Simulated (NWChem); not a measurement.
**PH (SMILES [PH]): UM06-2X/cc-pVTZ**

What is the energy change on altering one bond length of PH at UM06-2X/cc-pVTZ? 

The results are computed with NWChem 7.3.0.

19 further runs of the same task are left out: 19 set aside as unsound or not needed. Runs told in other sessions of the task aren't counted.

**Experimental background.**

The values here are for the free PH radical in the gas phase and its deuterated form PD, all taken from reference works. For the X ³Σ⁻ ground state, an equilibrium P–H bond length of 1.422 Å is tabulated [2]. Rotational analysis of the emission bands of ³¹P²H gives r₀ = 1.429 Å in the same state and 1.461 Å in the excited A ³Π state [3], so the bond lengthens by 0.032 Å on excitation. The r₀ values are effective lengths for the lowest vibrational level and include zero-point motion, which makes them longer than the equilibrium length by roughly 0.01 Å.

The rotational constants B₀, from the electronic emission spectrum, are 8.412 cm⁻¹ (X ³Σ⁻) and 8.025 cm⁻¹ (A ³Π) for ³¹P¹H, and 4.363 and 4.175 cm⁻¹ for the same two states of ³¹P²H [3]. Deuteration nearly halves B₀ because it almost doubles the reduced mass, while the drop from X to A in both isotopologues reflects the longer bond of the excited state. These constants also refer to the lowest vibrational level, and so lie slightly below the equilibrium constants.

The harmonic frequency ωₑ of the ground state is tabulated as 2380 cm⁻¹ [2], but this is an old value, and later measurements give about 2365 cm⁻¹. The electron affinity of the neutral radical is 1.03 eV [1].

Sources

[1] a printed reference work, on molecular dipole moments, polarizabilities and electron affinities
[2] a printed reference work, on ab initio calculations of small molecule properties
[3] a printed reference work, on spectroscopic constants of diatomic molecules

This is context; the session makes no direct comparison.

## (1) The system as given

The species is PH (2 atoms), meant as a triplet with charge 0. As SMILES, `[PH]`. The shape is that of a PBE0-D4/def2-TZVP optimisation.

Bond lengths: P1–H2 1.428 Å.

## (2) Energy and gradient at UM06-2X/cc-pVTZ

hp.nw

```
START hp
memory 2200 mb
charge 0
GEOMETRY units angstrom noautosym nocenter noautoz
P        0.000000       0.000000      -0.014610
H        0.000000       0.000000       1.413680
END
BASIS spherical bse
* library cc-pVTZ
END
DFT
xc m06-2x
mult 3
grid xfine
convergence energy 1e-08
iterations 100
mulliken
END
TASK dft gradient
```

Command:

```console
$ nwchem hp.nw > hp.out
```

Output:

```text
[...]
          Wavefunction type:  spin polarized.
          No. of atoms     :     2
          No. of electrons :    16
[...]
          Charge           :     0
          Spin multiplicity:     3
[...]
          AO basis - number of functions:    48
[...]
              XC Information
              --------------
                       M06-2X Method XC Functional
                     Hartree-Fock (Exact) Exchange  0.540
                        M06-2X Exchange Functional  1.000
                      M06-2X Correlation Potential  1.000
[...]
 d= 0,ls=0.0,diis     1   -341.8500587153 -3.47D+02  4.27D-03  4.19D-02     3.9
[...]
 d= 0,ls=0.0,diis     8   -341.8658526451 -5.52D-09  5.68D-07  2.18D-10    21.7
[...]
         Total DFT energy =     -341.865852645127
      One electron energy =     -483.317208931208
           Coulomb energy =      159.426359822222
    Exchange-Corr. energy =      -23.532459469457
 Nuclear repulsion energy =        5.557455933316
[...]
      Total Density - Mulliken Population Analysis
     ---------------------------------------------
    Atom       Charge   Shell Charges
 -----------   ------   -------------------------------------------------------
    1 P   15    15.09   2.00  1.85  0.22  1.14  0.71  5.75  0.58  1.70  1.07  0.02  0.04  0.00
    2 H    1     0.91   0.25  0.48  0.17  0.00  0.02  0.00
[...]
      <S2> =      2.0071 (Exact =     2.0000)
[...]
  wavefunction    = open shell
                         DFT ENERGY GRADIENTS
    atom               coordinates                        gradient
                 x          y          z           x          y          z
   1 P       0.000000   0.000000  -0.027609    0.000000   0.000000  -0.003365
   2 H       0.000000   0.000000   2.671468   -0.000000  -0.000000   0.003365
[...]
```

Wall time 30 s (1 thread of Intel Xeon Platinum 8175M at 2.50GHz (Skylake/Cascade Lake), shared host); peak memory 0.11 GiB.

## (3) The distorted shape: a single-point energy at UM06-2X/cc-pVTZ

run.py

```python
from ase import Atoms
from ase.calculators.nwchem import NWChem

atoms = Atoms(['P', 'H'], positions=[
    [-0.000000, -0.000000, -0.228820],
    [0.000000, 0.000000, 1.413680],
])

calc = NWChem(
    label='hp',
    theory='dft',
    memory='2200 mb',
    basis='cc-pVTZ',
    basispar='spherical bse',
    dft={'xc': 'm06-2x', 'mult': '3', 'grid': 'xfine', 'convergence': 'energy 1e-08', 'iterations': '100', 'mulliken': None, 'print': 'low'},
    task='energy',
)
atoms.calc = calc

print("Total energy (eV):", round(atoms.get_potential_energy(), 6))
```

Command:

```console
$ export ASE_NWCHEM_COMMAND="nwchem PREFIX.nwi > PREFIX.nwo"
$ python run.py
```

Output:

```text
Total energy (eV): -9302.273763
```

The calculator wrote hp.nwi:

```
title "hp"

permanent_dir hp

scratch_dir hp

start hp

geometry units angstrom nocenter noautosym noautoz
  P  -0.0000000000000000e+00 -0.0000000000000000e+00 -2.2882000000000000e-01
  H  0.0000000000000000e+00 0.0000000000000000e+00 1.4136800000000000e+00
end

memory 2200 mb

basis spherical bse noprint
   * library cc-pVTZ
end

dft
  xc m06-2x
  mult 3
  grid xfine
  convergence energy 1e-08
  iterations 100
  mulliken
  print low
end

task dft energy
```

hp.nwo:

```text
Northwest Computational Chemistry Package (NWChem) 7.3.0
             --------------------------------------------------------

           Job information
           ---------------

    nwchem branch   = 7.3.0
    use scalapack   = T
    input           = hp.nwi
    prefix          = hp.
    data base       = hp/hp.db
    status          = startup
    nproc           =        1

           Memory information
           ------------------

    heap     =     72089596 doubles =      550.0 Mbytes
    stack    =     72089601 doubles =      550.0 Mbytes
    global   =    144179200 doubles =     1100.0 Mbytes (distinct from heap & stack)
    total    =    288358397 doubles =     2200.0 Mbytes
    verify   = yes
    hardfail = no

           Directory information
           ---------------------

  0 permanent = hp
  0 scratch   = hp

[... 27 lines left out ...]
            Nuclear Dipole moment (a.u.)
[... 43 lines left out ...]
   convergence    iter        energy       DeltaE   RMS-Dens  Diis-err    time
[... 13 lines left out ...]
         Total DFT energy =     -341.852258271481
      One electron energy =     -481.805485022721
           Coulomb energy =      158.598929836895
    Exchange-Corr. energy =      -23.478372026292
 Nuclear repulsion energy =        4.832668940637
[... 23 lines left out ...]
     -------------------------------------------
      Total Density - Lowdin Population Analysis
     -------------------------------------------

    Atom       Charge   Shell Charges
 -----------   ------   -------------------------------------------------------
    1 P   15    14.90   1.98  1.39  0.65  1.05  0.69  5.06  1.13  1.64  1.22  0.01  0.05  0.01
    2 H    1     1.10   0.21  0.45  0.33  0.00  0.10  0.01

     ------------------------------------------
      Spin Density - Lowdin Population Analysis
     ------------------------------------------

    Atom       Charge   Shell Charges
 -----------   ------   -------------------------------------------------------
    1 P   15     2.00   0.00  0.00  0.01  0.03 -0.02  0.01  0.27  0.98  0.73  0.00 -0.00 -0.00
    2 H    1    -0.00  -0.01 -0.02 -0.01  0.00  0.03  0.00

     --------------------------
     Expectation value of S2:
     --------------------------
      <S2> =      2.0082 (Exact =     2.0000)

 Task  times  cpu:       30.7s     wall:       30.7s
 Total times  cpu:       30.8s     wall:       30.8s
```

Wall time 33 s (1 thread of Intel Xeon Platinum 8175M at 2.50GHz (Skylake/Cascade Lake), shared host); peak memory 0.11 GiB.

## (4) Results

At UM06-2X/cc-pVTZ:

```
                                                         quantity          value
                                        first shape: total energy  -341.86585 Eh
                                       first shape: dipole moment         0.48 D
                  first shape: HOMO energy (highest over α and β)       -8.21 eV
                   first shape: LUMO energy (lowest over α and β)       -2.35 eV
                                                first shape: ⟨S²⟩          2.007
                            first shape: largest force on an atom     0.173 eV/Å
                                    distorted shape: total energy  -341.85226 Eh
                                            distorted shape: ⟨S²⟩          2.008
energy change with the P1–H2 bond stretched from 1.428 to 1.643 Å       0.370 eV
```

What this shows: With the P1–H2 bond stretched from 1.428 to 1.643 Å the energy rises by 0.37 eV (8.5 kcal/mol). The first shape isn't relaxed at this level, so the change isn't measured from a minimum.
